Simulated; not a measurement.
# SnSe (GeS type): the structure under pressure, part 2 of 4

Aim: for SnSe (GeS type), follow the structure under pressure.

DFT r2SCAN, scalar-relativistic, plane waves, PAW.

### 3 Cell and atoms relaxed at 5 GPa

It takes the final geometry of step 2.

File input.yaml:

```yaml
crystal:
  lattice:
    - [11.3377354818, 0.0, 0.0]
    - [0.0, 4.0933167916, 0.0]
    - [0.0, 0.0, 4.4349403675]
  atoms:
    - { symbol: Sn, position: [0.1156798324, 0.25, 0.8954462525] }
    - { symbol: Sn, position: [0.8843201676, 0.75, 0.1045537475] }
    - { symbol: Sn, position: [0.3843201676, 0.75, 0.3954462525] }
    - { symbol: Sn, position: [0.6156798324, 0.25, 0.6045537475] }
    - { symbol: Se, position: [0.854921684, 0.25, 0.5162414935] }
    - { symbol: Se, position: [0.145078316, 0.75, 0.4837585065] }
    - { symbol: Se, position: [0.645078316, 0.75, 0.0162414935] }
    - { symbol: Se, position: [0.354921684, 0.25, 0.9837585065] }
scf:
  occupations: { method: gaussian, width: 0.03 }
output:
  forces: true
  stress: true
  eigenvalues: true
hamiltonian:
  xc: r2scan
basis:
  ecutwfc: 500
kpoints:
  mp_grid: { grid: [4, 12, 12] }
relax:
  f_tol: 0.002
  max_steps: 60
  cell: { stress_tol: 0.02, p_target: 5 }
```

Run with:

```console
$ dft run input.yaml --threads 3 --pin off --max-ram 8192MiB --backend cpu --events-out ev --progress --plain --runs-dir out
```

Standard output:

```text
Warning: RAYON_NUM_THREADS=3 ignored (pool sized by the plan → 3); use --threads N
Engine: dft, aarch64-unknown-linux-gnu
Pseudopotentials: kind: paw
Pseudopotential: Sn, paw, valence charge 14, recommended cutoff 500 eV (meta_gga), Sn.paw
Pseudopotential: Se, paw, valence charge 16, recommended cutoff 500 eV (meta_gga), Se.paw
Functional definition: r2SCAN
  parameter k0 = 0.174
  parameter k1 = 0.065
  parameter a1 = 4.9479
  exchange = r2scan_x(k0 = k0, k1 = k1, a1 = a1)
  correlation = r2scan_c
Crystal: 8 atoms, lattice volume = 205.821 Å³
Basis set: ecut = 500 eV, 5215 PW (Γ), exchange–correlation on 360×120×144 points (64 copies of the dense FFT grid, shifted against one another)
Bands: 72, of which v1, the nominal top of the filled ones, is band 60 counted from 1 (59 counted from 0)
Symmetry: 8 space group operations
Space group: Pnma (ITA 62), of the structure as read, at distance tolerance 5.9e-5 Å
k-points: 147 of 576
Non-local potential: Sn, projectors of the file, l = 0: 2, l = 1: 2, l = 2: 2, l = 3: 2
Non-local potential: Se, projectors of the file, l = 0: 2, l = 1: 2, l = 2: 3, l = 3: 1
PAW form: soft (Blöchl's): semilocal exchange-correlation on the pseudo side does not see the compensation charge
PAW frozen core: Sn, regenerated for the run's functional (the file was generated under x = pbe(κ = 0.804, μ = 0.2195149727645171), c = pbe(β = 0.06672455060314922))
PAW frozen core: Se, regenerated for the run's functional (the file was generated under x = pbe(κ = 0.804, μ = 0.2195149727645171), c = pbe(β = 0.06672455060314922))
PAW one-centre angular grid: Sn, 590 points (default); XC on 249 of its mesh's 2787 points in the sphere
PAW one-centre angular grid: Se, 590 points (default); XC on 160 Gauss nodes
Initial density: superposition of atomic densities (neutral atoms: chi_scale 0, normalization atom), corrected by the library's trained network
Initial wavefunctions: pseudopotential atomic-orbital guess
Functional: x = r2scan, c = r2scan; τ floored in thin density (d = 2e-4 eV/Å³)
SCF iter   1: F=—  HF=-46070.485177 eV  |F-HF|=—  |Δ(HF+E_count)|=         —  Δρ=5.33e-3  dr2=6.32e-2  dr2_τ=1.62e-2  ethr=1.77e-3  ⟨swp⟩=6.4  Hψ=39760  notcnv=0  defer=74
preconditioner: auto → Resta (q_TF=auto, 2.494 Å⁻¹)  ε∞=2.7  [insulator: Δε(μ)=0.723 eV  Ē_g=17.669 eV  σ=0.030 eV  W_gap=1.00  n_scr=56 (ndim 8)  ℏωp=23.2 eV  f_vac=0.001  D(μ)=0.00/eV (n_scr^D=0)  ε∞_Penn≈2.7]
SCF iter   2: F=—  HF=-46070.539853 eV  |F-HF|=—  |Δ(HF+E_count)|=   5.47e-2  Δρ=2.66e-3  dr2=1.44e-2  dr2_τ=3.41e-4  ethr=5.27e-5  ⟨swp⟩=2.0  Hψ=21945  notcnv=0  defer=841
SCF iter   3: F=—  HF=-46070.541501 eV  |F-HF|=—  |Δ(HF+E_count)|=   1.65e-3  Δρ=8.94e-4  dr2=1.26e-3  dr2_τ=3.07e-5  ethr=1.20e-5  ⟨swp⟩=2.5  Hψ=16406  notcnv=0  defer=841
SCF iter   4: F=—  HF=-46070.541999 eV  |F-HF|=—  |Δ(HF+E_count)|=   4.98e-4  Δρ=2.36e-4  dr2=9.24e-5  dr2_τ=2.25e-6  ethr=1.05e-6  ⟨swp⟩=3.0  Hψ=18563  notcnv=0  defer=841
SCF iter   5: F=—  HF=-46070.542057 eV  |F-HF|=—  |Δ(HF+E_count)|=   5.84e-5  Δρ=6.25e-5  dr2=1.18e-5  dr2_τ=4.06e-7  ethr=7.70e-8  ⟨swp⟩=2.0  Hψ=12155  notcnv=0  defer=841
SCF iter   6: F=—  HF=-46070.542057 eV  |F-HF|=—  |Δ(HF+E_count)|=   4.75e-7  Δρ=1.97e-5  dr2=6.70e-7  dr2_τ=1.45e-8  ethr=9.84e-9  ⟨swp⟩=2.0  Hψ=14237  notcnv=0  defer=841
SCF iter   7: F=-46070.542058 eV  HF=-46070.542058 eV  |F-HF|=2.80e-9  |Δ(HF+E_count)|=   6.56e-7  Δρ=4.29e-6  dr2=3.74e-8  dr2_τ=1.28e-9  ethr=8.33e-11  ⟨swp⟩=10.6  Hψ=54060  notcnv=0
SCF 1 converged in 7 iterations: F = -46070.542058 eV  dr2 = 3.74e-8
relax step   1: F+E_penalty+E_count = -46070.54205750 eV  Δ(F+E_penalty+E_count) = +0.000e0 eV  max|allowed force component| = 4.779e-4 eV/Å  Δτ_max = 0.0000 Å  P = +3.000 GPa  Ω = 205.821 Å³  (7 SCF iters, dr2 threshold 1.00e-7 eV, accepted)
Crystal: 8 atoms, lattice volume = 184.322 Å³
Basis set: ecut = 500 eV, 4691 PW (Γ), exchange–correlation on 360×120×144 points (64 copies of the dense FFT grid, shifted against one another)
Initial density: handed on by an earlier stage of this run
Initial wavefunctions: those handed on with the density
iter 1 solved again at ethr=9.35e-5 eV; its pass at ethr=3.10e-3 eV (dr2=1.12e-1 eV) is discarded
SCF iter   1: F=—  HF=-46069.141555 eV  |F-HF|=—  |Δ(HF+E_count)|=         —  Δρ=6.51e-3  dr2=1.15e-1  dr2_τ=5.75e-1  ethr=9.35e-5  ⟨swp⟩=2.8  Hψ=51638  notcnv=0
preconditioner: auto → Resta (q_TF=auto, 2.540 Å⁻¹)  ε∞=2.8  [insulator: Δε(μ)=0.166 eV  Ē_g=18.099 eV  σ=0.030 eV  W_gap=1.00  n_scr=56 (ndim 8)  ℏωp=24.5 eV  f_vac=0.000  D(μ)=0.00/eV (n_scr^D=0)  ε∞_Penn≈2.8]
SCF iter   2: F=—  HF=-46069.712655 eV  |F-HF|=—  |Δ(HF+E_count)|=   5.71e-1  Δρ=3.12e-3  dr2=1.24e-2  dr2_τ=7.46e-4  ethr=9.35e-5  ⟨swp⟩=3.5  Hψ=20194  notcnv=0  defer=2
SCF iter   3: F=—  HF=-46069.715928 eV  |F-HF|=—  |Δ(HF+E_count)|=   3.27e-3  Δρ=1.45e-3  dr2=2.82e-3  dr2_τ=9.59e-5  ethr=1.03e-5  ⟨swp⟩=2.8  Hψ=19989  notcnv=0  defer=225
SCF iter   4: F=—  HF=-46069.717100 eV  |F-HF|=—  |Δ(HF+E_count)|=   1.17e-3  Δρ=2.46e-4  dr2=1.24e-4  dr2_τ=8.64e-6  ethr=2.35e-6  ⟨swp⟩=3.0  Hψ=20695  notcnv=0  defer=225
SCF iter   5: F=—  HF=-46069.717123 eV  |F-HF|=—  |Δ(HF+E_count)|=   2.28e-5  Δρ=1.01e-4  dr2=1.57e-5  dr2_τ=3.07e-7  ethr=1.03e-7  ⟨swp⟩=2.0  Hψ=19179  notcnv=0  defer=225
SCF iter   6: F=-46069.717133 eV  HF=-46069.717132 eV  |F-HF|=4.97e-7  |Δ(HF+E_count)|=   9.84e-6  Δρ=2.07e-5  dr2=7.58e-7  dr2_τ=2.09e-8  ethr=6.67e-10  ⟨swp⟩=6.1  Hψ=52972  notcnv=0
SCF 2 converged in 6 iterations: F = -46069.717133 eV  dr2 = 7.58e-7
relax step   2: F+E_penalty+E_count = -46069.71713289 eV  Δ(F+E_penalty+E_count) = +8.249e-1 eV  max|allowed force component| = 1.880e-1 eV/Å  Δτ_max = 0.1047 Å  P = +9.630 GPa  Ω = 184.322 Å³  energy of the carried Pulay correction = +9.543e-4 eV  (6 SCF iters, dr2 threshold 8.00e-7 eV, rejected (line search))
Crystal: 8 atoms, lattice volume = 198.996 Å³
Basis set: ecut = 500 eV, 5049 PW (Γ), exchange–correlation on 360×120×144 points (64 copies of the dense FFT grid, shifted against one another)
iter 1 solved again at ethr=1.71e-4 eV; its pass at ethr=3.10e-3 eV (dr2=2.05e-1 eV) is discarded
SCF iter   1: F=—  HF=-46069.623758 eV  |F-HF|=—  |Δ(HF+E_count)|=         —  Δρ=7.15e-3  dr2=2.05e-1  dr2_τ=4.12e-1  ethr=1.71e-4  ⟨swp⟩=2.7  Hψ=51189  notcnv=0
preconditioner: auto → Resta (q_TF=auto, 2.508 Å⁻¹)  ε∞=2.8  [insulator: Δε(μ)=0.584 eV  Ē_g=17.786 eV  σ=0.030 eV  W_gap=1.00  n_scr=56 (ndim 8)  ℏωp=23.5 eV  f_vac=0.003  D(μ)=0.00/eV (n_scr^D=0)  ε∞_Penn≈2.8]
SCF iter   2: F=—  HF=-46070.379288 eV  |F-HF|=—  |Δ(HF+E_count)|=   7.56e-1  Δρ=2.87e-3  dr2=1.74e-2  dr2_τ=1.64e-3  ethr=1.71e-4  ⟨swp⟩=3.9  Hψ=20524  notcnv=0
SCF iter   3: F=—  HF=-46070.378767 eV  |F-HF|=—  |Δ(HF+E_count)|=   5.21e-4  Δρ=1.81e-3  dr2=4.47e-3  dr2_τ=6.66e-5  ethr=1.45e-5  ⟨swp⟩=3.0  Hψ=21506  notcnv=0  defer=378
SCF iter   4: F=—  HF=-46070.380381 eV  |F-HF|=—  |Δ(HF+E_count)|=   1.61e-3  Δρ=3.46e-4  dr2=2.61e-4  dr2_τ=1.44e-5  ethr=3.72e-6  ⟨swp⟩=3.0  Hψ=20400  notcnv=0  defer=378
SCF iter   5: F=—  HF=-46070.380416 eV  |F-HF|=—  |Δ(HF+E_count)|=   3.59e-5  Δρ=1.94e-4  dr2=1.64e-4  dr2_τ=1.64e-6  ethr=2.17e-7  ⟨swp⟩=2.0  Hψ=19026  notcnv=0  defer=378
SCF iter   6: F=—  HF=-46070.380385 eV  |F-HF|=—  |Δ(HF+E_count)|=   3.12e-5  Δρ=5.74e-5  dr2=1.57e-5  dr2_τ=1.85e-7  ethr=1.36e-7  ⟨swp⟩=2.0  Hψ=12040  notcnv=0  defer=378
SCF iter   7: F=—  HF=-46070.380382 eV  |F-HF|=—  |Δ(HF+E_count)|=   3.45e-6  Δρ=1.65e-5  dr2=1.15e-6  dr2_τ=1.99e-8  ethr=1.31e-8  ⟨swp⟩=2.0  Hψ=12450  notcnv=0  defer=378
SCF iter   8: F=—  HF=-46070.380383 eV  |F-HF|=—  |Δ(HF+E_count)|=   1.16e-6  Δρ=4.09e-6  dr2=4.85e-8  dr2_τ=1.95e-9  ethr=9.54e-10  ⟨swp⟩=2.0  Hψ=16086  notcnv=0  defer=378
SCF iter   9: F=—  HF=-46070.380383 eV  |F-HF|=—  |Δ(HF+E_count)|=   5.62e-9  Δρ=9.58e-7  dr2=2.12e-9  dr2_τ=8.18e-11  ethr=4.04e-11  ⟨swp⟩=2.0  Hψ=19026  notcnv=0  defer=378
SCF iter  10: F=—  HF=-46070.380383 eV  |F-HF|=—  |Δ(HF+E_count)|=   1.37e-9  Δρ=2.09e-7  dr2=1.01e-10  dr2_τ=2.18e-12  ethr=1.77e-12  ⟨swp⟩=2.0  Hψ=16086  notcnv=0  defer=378
SCF iter  11: F=-46070.380383 eV  HF=-46070.380383 eV  |F-HF|=1.46e-11  |Δ(HF+E_count)|=  1.46e-11  Δρ=4.93e-8  dr2=4.62e-12  dr2_τ=1.29e-13  ethr=1.00e-12  ⟨swp⟩=8.6  Hψ=53185  notcnv=0
SCF 3 converged in 11 iterations: F = -46070.380383 eV  dr2 = 4.62e-12
relax step   3: F+E_penalty+E_count = -46070.38038293 eV  Δ(F+E_penalty+E_count) = +1.617e-1 eV  max|allowed force component| = 2.610e-2 eV/Å  Δτ_max = 0.0196 Å  P = +4.743 GPa  Ω = 198.996 Å³  energy of the carried Pulay correction = +2.927e-4 eV  (11 SCF iters, accepted)
[... 12 lines left out ...]
relax step   4: F+E_penalty+E_count = -46070.32060183 eV  Δ(F+E_penalty+E_count) = +5.978e-2 eV  max|allowed force component| = 7.461e-2 eV/Å  Δτ_max = 0.0863 Å  P = +4.894 GPa  Ω = 197.143 Å³  energy of the carried Pulay correction = +3.797e-4 eV  (7 SCF iters, dr2 threshold 2.70e-7 eV, rejected (line search))
[... 16 lines left out ...]
relax step   5: F+E_penalty+E_count = -46070.33330482 eV  Δ(F+E_penalty+E_count) = +4.708e-2 eV  max|allowed force component| = 1.728e-2 eV/Å  Δτ_max = 0.0381 Å  P = +5.012 GPa  Ω = 197.360 Å³  energy of the carried Pulay correction = +3.670e-4 eV  (10 SCF iters, accepted)
[... 11 lines left out ...]
relax step   6: F+E_penalty+E_count = -46070.33150909 eV  Δ(F+E_penalty+E_count) = +1.796e-3 eV  max|allowed force component| = 4.703e-3 eV/Å  Δτ_max = 0.0139 Å  P = +5.013 GPa  Ω = 197.291 Å³  energy of the carried Pulay correction = +3.707e-4 eV  (7 SCF iters, dr2 threshold 3.81e-8 eV, accepted)
[... 11 lines left out ...]
relax step   7: F+E_penalty+E_count = -46070.33335718 eV  Δ(F+E_penalty+E_count) = -1.848e-3 eV  max|allowed force component| = 2.069e-3 eV/Å  Δτ_max = 0.0039 Å  P = +5.003 GPa  Ω = 197.350 Å³  energy of the carried Pulay correction = +3.679e-4 eV  (6 SCF iters, dr2 threshold 1.38e-9 eV, accepted)
[... 10 lines left out ...]
relax step   8: F+E_penalty+E_count = -46070.33307542 eV  Δ(F+E_penalty+E_count) = +2.818e-4 eV  max|allowed force component| = 6.145e-5 eV/Å  Δτ_max = 0.0017 Å  P = +5.000 GPa  Ω = 197.340 Å³  energy of the carried Pulay correction = +3.684e-4 eV  (6 SCF iters, dr2 threshold 2.67e-10 eV, accepted)
Basis set: ecut = 500 eV, 5005 PW (Γ), exchange–correlation on 360×120×128 points (64 copies of the dense FFT grid, shifted against one another)
Initial wavefunctions: pseudopotential atomic-orbital guess (no wavefunctions were taken with the density)
iter 1 solved again at ethr=1.90e-7 eV; its pass at ethr=3.10e-3 eV (dr2=2.28e-4 eV) is discarded
SCF iter   1: F=—  HF=-46070.332720 eV  |F-HF|=—  |Δ(HF+E_count)|=         —  Δρ=1.29e-5  dr2=2.79e-8  dr2_τ=1.70e-7  ethr=1.90e-7  ⟨swp⟩=3.0  Hψ=65632  notcnv=0
eigensolver tolerance schedule: the retry pair's looser diagonalisation over-reported the residual by 8169.51 of it (diagonalisation noise at 1.00 of the residual, at the tolerance the schedule requests for it); recorded, not acted on — ethr = c·dr2/N_el stays at c = 1.0e-1
preconditioner: auto → Resta (q_TF=auto, 2.511 Å⁻¹)  ε∞=2.8  [insulator: Δε(μ)=0.453 eV  Ē_g=17.806 eV  σ=0.030 eV  W_gap=1.00  n_scr=56 (ndim 8)  ℏωp=23.6 eV  f_vac=0.001  D(μ)=0.00/eV (n_scr^D=0)  ε∞_Penn≈2.8]
SCF iter   2: F=—  HF=-46070.332774 eV  |F-HF|=—  |Δ(HF+E_count)|=   5.43e-5  Δρ=6.80e-6  dr2=8.89e-9  dr2_τ=7.83e-9  ethr=2.32e-11  ⟨swp⟩=3.2  Hψ=22926  notcnv=0
SCF iter   3: F=—  HF=-46070.332774 eV  |F-HF|=—  |Δ(HF+E_count)|=   1.09e-7  Δρ=1.05e-6  dr2=1.04e-9  dr2_τ=2.50e-10  ethr=7.41e-12  ⟨swp⟩=2.0  Hψ=16464  notcnv=0
SCF iter   4: F=—  HF=-46070.332774 eV  |F-HF|=—  |Δ(HF+E_count)|=   1.23e-9  Δρ=3.13e-7  dr2=6.92e-11  dr2_τ=1.12e-11  ethr=1.00e-12  ⟨swp⟩=2.0  Hψ=16464  notcnv=0
SCF iter   5: F=-46070.332774 eV  HF=-46070.332774 eV  |F-HF|=1.46e-11  |Δ(HF+E_count)|=  1.38e-10  Δρ=5.46e-8  dr2=5.25e-12  dr2_τ=3.69e-13  ethr=1.00e-12  ⟨swp⟩=6.1  Hψ=43544  notcnv=0
SCF 9 converged in 5 iterations: F = -46070.332774 eV  dr2 = 5.25e-12
relax step   9: F+E_penalty+E_count = -46070.33277395 eV  Δ(F+E_penalty+E_count) = +3.015e-4 eV  max|allowed force component| = 8.613e-5 eV/Å  Δτ_max = 0.0000 Å  P = +4.998 GPa  Ω = 197.340 Å³  stress off target by 2.88e-3 GPa  SCF on the basis re-selected at this cell (its energy is not comparable with the rows above)  (5 SCF iters)
basis re-selected at this cell: Δ(F+E_penalty+E_count) = +3.015e-4 eV, ΔP = -0.002 GPa vs the last step (what re-selecting the basis moved, of the pressure what is left beyond the Pulay correction that the steps carried, after the strain that the cell walked since its last selection, with what the two solves' SCF thresholds leave and, on support functions, any second-order correction that the steps lacked; it is no measure of the basis error at this ecutwfc). The dense FFT grid was sized anew with the basis: this SCF ran on 90×30×32 points, the steps before it on 90×30×36, so part of this shift can come from that change (see relax.cell in the input reference). This SCF's stress stands 2.88e-3 GPa from its target on what of the cell is left free (relax.cell.stress_tol is 2.00e-2 GPa) and its largest allowed force component is 8.61e-5 eV/Å (relax.f_tol is 2.00e-3 eV/Å): within both
SCF converged after 5 iterations
Free energy (F): -46070.332774 eV
Harris-Foulkes:  -46070.332774 eV  (|F-HF|=1.46e-11)
Internal energy: -46070.332774 eV  (E = F + TS)
E sigma→0 (E₀):  -46070.332774 eV
Fermi energy:    10.496222 eV
--- Per-component energies (eV) ---
  E_band       = -1841.418414
  E_kinetic    = 1224.513523
  E_local      = -12648.251962  (includes V_loc(G=0)·N_el)
  E_nonlocal   = -2514.354496
  E_hartree    = 6753.894780
  E_xc         = -1899.596090
  E_vxc        = -848.831348  (∫ρ·V_xc dr)
  E_paw        = -24325.490023  (= ΣΔE_a)
  E_vpaw       = -608.903044  (= ΣTr[D̂ρ^β])
  E_aug_tail   = -0.000826  (compensation charges beyond the density's cutoff)
  E_vtau       = 46.620104  (kinetic-family band-sum trace: ∫τ·v_τ [+ j·A + Jᵃ·Aᵃ] dr)
  E_ewald      = -12656.929879
  E_core_change = -4.117802  (= ΣΔE_core)
  E_smearing   = -0.000000  (= −TS)
  E_closure    = 0.000000  (closes the sum)
  Σ components = -46070.332774   (vs F -46070.332774, Δ=0.00e0)
--- Forces (eV/Å), atoms counted from 1 ---
  atom   1  Sn     0.00002383     0.00000000     0.00002290
  atom   2  Sn    -0.00002383     0.00000000    -0.00002290
  atom   3  Sn    -0.00002383     0.00000000     0.00002290
  atom   4  Sn     0.00002383     0.00000000    -0.00002290
  atom   5  Se     0.00008613     0.00000000    -0.00000631
  atom   6  Se    -0.00008613     0.00000000     0.00000631
  atom   7  Se    -0.00008613     0.00000000    -0.00000631
  atom   8  Se     0.00008613     0.00000000     0.00000631
  max |Σ_I F_I| component: 0.00e0 eV/Å
--- Stress (GPa, compression-positive) ---
        4.998615       0.000000       0.000000
        0.000000       4.998978      -0.000000
        0.000000      -0.000000       4.997117
  P = ⅓ Tr σ = 4.9982 GPa (49.982 kbar)
--- Band table (eV; the first three rows and the last of 147) ---
  k-point 0: bands = ["-38.2892", "-38.2891", "-38.2891", "-38.2890", "-38.2862", "-38.2861", "-38.2859", "-38.2858", "-38.2696", "-38.2694", "-38.2694", "-38.2692", "-38.2650", "-38.2648", "-38.2648", "-38.2646", "-38.2595", "-38.2594", "-38.2591", "-38.2590", "-12.1051", "-12.0817", "-12.0801", "-12.0734", "-12.0709", "-12.0706", "-12.0665", "-12.0606", "-12.0577", "-12.0571", "-12.0526", "-12.0474", "-12.0339", "-12.0299", "-12.0093", "-11.9978", "-11.9954", "-11.9863", "-11.9699", "-11.9593", "-4.7748", "-4.3337", "-3.5709", "-2.9049", "2.4437", "3.8449", "3.9387", "5.0977", "5.1490", "6.1972", "6.2270", "6.3128", "6.8036", "6.8309", "7.3987", "7.8971", "8.2246", "8.7974", "9.2304", "9.5363", "10.7218", "13.3921", "13.4259", "13.5199", "13.7201", "13.7886", "14.7251", "14.9105", "15.2201", "15.4393", "16.0167", "16.5809"]
  k-point 1: bands = ["-38.2892", "-38.2891", "-38.2891", "-38.2890", "-38.2862", "-38.2861", "-38.2859", "-38.2858", "-38.2696", "-38.2694", "-38.2694", "-38.2692", "-38.2650", "-38.2648", "-38.2648", "-38.2646", "-38.2595", "-38.2594", "-38.2591", "-38.2590", "-12.1045", "-12.0818", "-12.0796", "-12.0731", "-12.0713", "-12.0711", "-12.0668", "-12.0605", "-12.0575", "-12.0570", "-12.0531", "-12.0463", "-12.0335", "-12.0300", "-12.0093", "-11.9982", "-11.9952", "-11.9865", "-11.9698", "-11.9595", "-4.7389", "-4.3011", "-3.5600", "-2.9106", "2.2830", "3.7381", "3.8872", "4.6910", "5.1137", "6.1769", "6.2793", "6.6054", "6.8777", "7.1778", "7.4374", "7.9247", "8.2466", "8.9789", "9.1474", "9.5452", "10.7445", "13.0871", "13.4963", "13.5342", "13.5797", "13.7385", "14.7003", "14.8230", "15.1633", "15.1961", "16.0099", "16.2846"]
  k-point 2: bands = ["-38.2892", "-38.2891", "-38.2891", "-38.2890", "-38.2862", "-38.2861", "-38.2859", "-38.2858", "-38.2696", "-38.2694", "-38.2694", "-38.2692", "-38.2650", "-38.2648", "-38.2648", "-38.2646", "-38.2595", "-38.2594", "-38.2591", "-38.2591", "-12.1026", "-12.0822", "-12.0781", "-12.0731", "-12.0721", "-12.0720", "-12.0670", "-12.0604", "-12.0586", "-12.0549", "-12.0545", "-12.0433", "-12.0326", "-12.0301", "-12.0093", "-11.9990", "-11.9946", "-11.9871", "-11.9692", "-11.9601", "-4.6335", "-4.2054", "-3.5347", "-2.9325", "1.9150", "3.4641", "3.4931", "4.4045", "4.8062", "6.3772", "6.4334", "7.0148", "7.0675", "7.5450", "7.7003", "8.2424", "8.3024", "8.9256", "9.3968", "9.5336", "10.8817", "12.4404", "12.9491", "13.3664", "13.6039", "13.8519", "14.1348", "14.6323", "14.9672", "15.2692", "15.8332", "15.9285"]
  k-point 146: bands = ["-38.2891", "-38.2891", "-38.2891", "-38.2891", "-38.2858", "-38.2858", "-38.2858", "-38.2858", "-38.2693", "-38.2693", "-38.2693", "-38.2693", "-38.2648", "-38.2648", "-38.2648", "-38.2648", "-38.2592", "-38.2592", "-38.2592", "-38.2592", "-12.1022", "-12.1022", "-12.1022", "-12.1022", "-12.0643", "-12.0643", "-12.0643", "-12.0643", "-12.0454", "-12.0454", "-12.0454", "-12.0454", "-12.0090", "-12.0090", "-12.0090", "-12.0090", "-11.9799", "-11.9799", "-11.9799", "-11.9799", "-3.1353", "-3.1353", "-3.1353", "-3.1353", "2.9378", "2.9378", "2.9378", "2.9378", "4.8834", "4.8834", "4.8834", "4.8834", "5.7515", "5.7515", "5.7515", "5.7515", "8.3080", "8.3080", "8.3080", "8.3080", "12.6851", "12.6851", "12.6851", "12.6851", "15.4713", "15.4713", "15.4713", "15.4713", "17.4908", "17.4908", "17.4908", "17.4908"]
--- Relaxed structure (8 steps of the walk, 6 accepted, 1 SCFs on fresh bases) ---
  F+E_penalty+E_count = -46070.33277395 eV   max|allowed force component| = 8.613e-5 eV/Å   (the final SCF, on the basis selected at the relaxed cell)
  cell:  # Å, volume = 197.3400 Å³
    - [11.215524720361703, 0.0, 0.0]
    - [0.0, 4.07073654168562, 0.0]
    - [0.0, 0.0, 4.322374822902515]
  atoms:
    - { symbol: Sn, position: [0.11480623912796936, 0.25, 0.9085662708633169] }
    - { symbol: Sn, position: [0.8851937608720307, 0.75, 0.09143372913668346] }
    - { symbol: Sn, position: [0.38519376087203067, 0.75, 0.40856627086331654] }
    - { symbol: Sn, position: [0.6148062391279694, 0.25, 0.5914337291366835] }
    - { symbol: Se, position: [0.8559150147438295, 0.25, 0.5168451577157611] }
    - { symbol: Se, position: [0.14408498525617056, 0.75, 0.4831548422842391] }
    - { symbol: Se, position: [0.6440849852561705, 0.75, 0.016845157715761] }
    - { symbol: Se, position: [0.3559150147438296, 0.25, 0.9831548422842393] }
```

Wall time 16 min (3 threads of Arm Neoverse V2, shared host); peak memory 2.3 GiB.

Step by step:

```csv
step,energy from step 1 (eV/cell),largest force component (eV/Å),pressure (GPa),volume (Å³)
1,0.0000,0.0005,3.00,205.82
2,0.8249,0.1880,9.63,184.32
3,0.1617,0.0261,4.74,199.00
4,0.2215,0.0746,4.89,197.14
5,0.2088,0.0173,5.01,197.36
6,0.2105,0.0047,5.01,197.29
7,0.2087,0.0021,5.00,197.35
8,0.2090,0.0001,5.00,197.34
9,0.2093,0.0001,5.00,197.34
```

Step 1 is the start. Step 9 repeats the geometry before it on a plane-wave basis chosen anew for that cell, so its energy need not be comparable with the rows above. Steps 2, 4 were tried and not accepted.

«Before» is this run's own start.

|  | before | after | change |
| --- | --- | --- | --- |
| a (Å) | 11.338 | 11.216 | -1.1 % |
| b (Å) | 4.093 | 4.071 | -0.6 % |
| c (Å) | 4.435 | 4.322 | -2.5 % |
| volume (Å³/atom) | 25.73 | 24.67 | -4.1 % |
| shortest distance (Å) | 2.741 | 2.723 | -0.6 % |
| space group (0.01 Å) | Pnma | Pnma | same |

Forces and stress were held to the start's 8 operations: a distortion of lower symmetry was not tested.

(Part 2 of 4 ends here.)
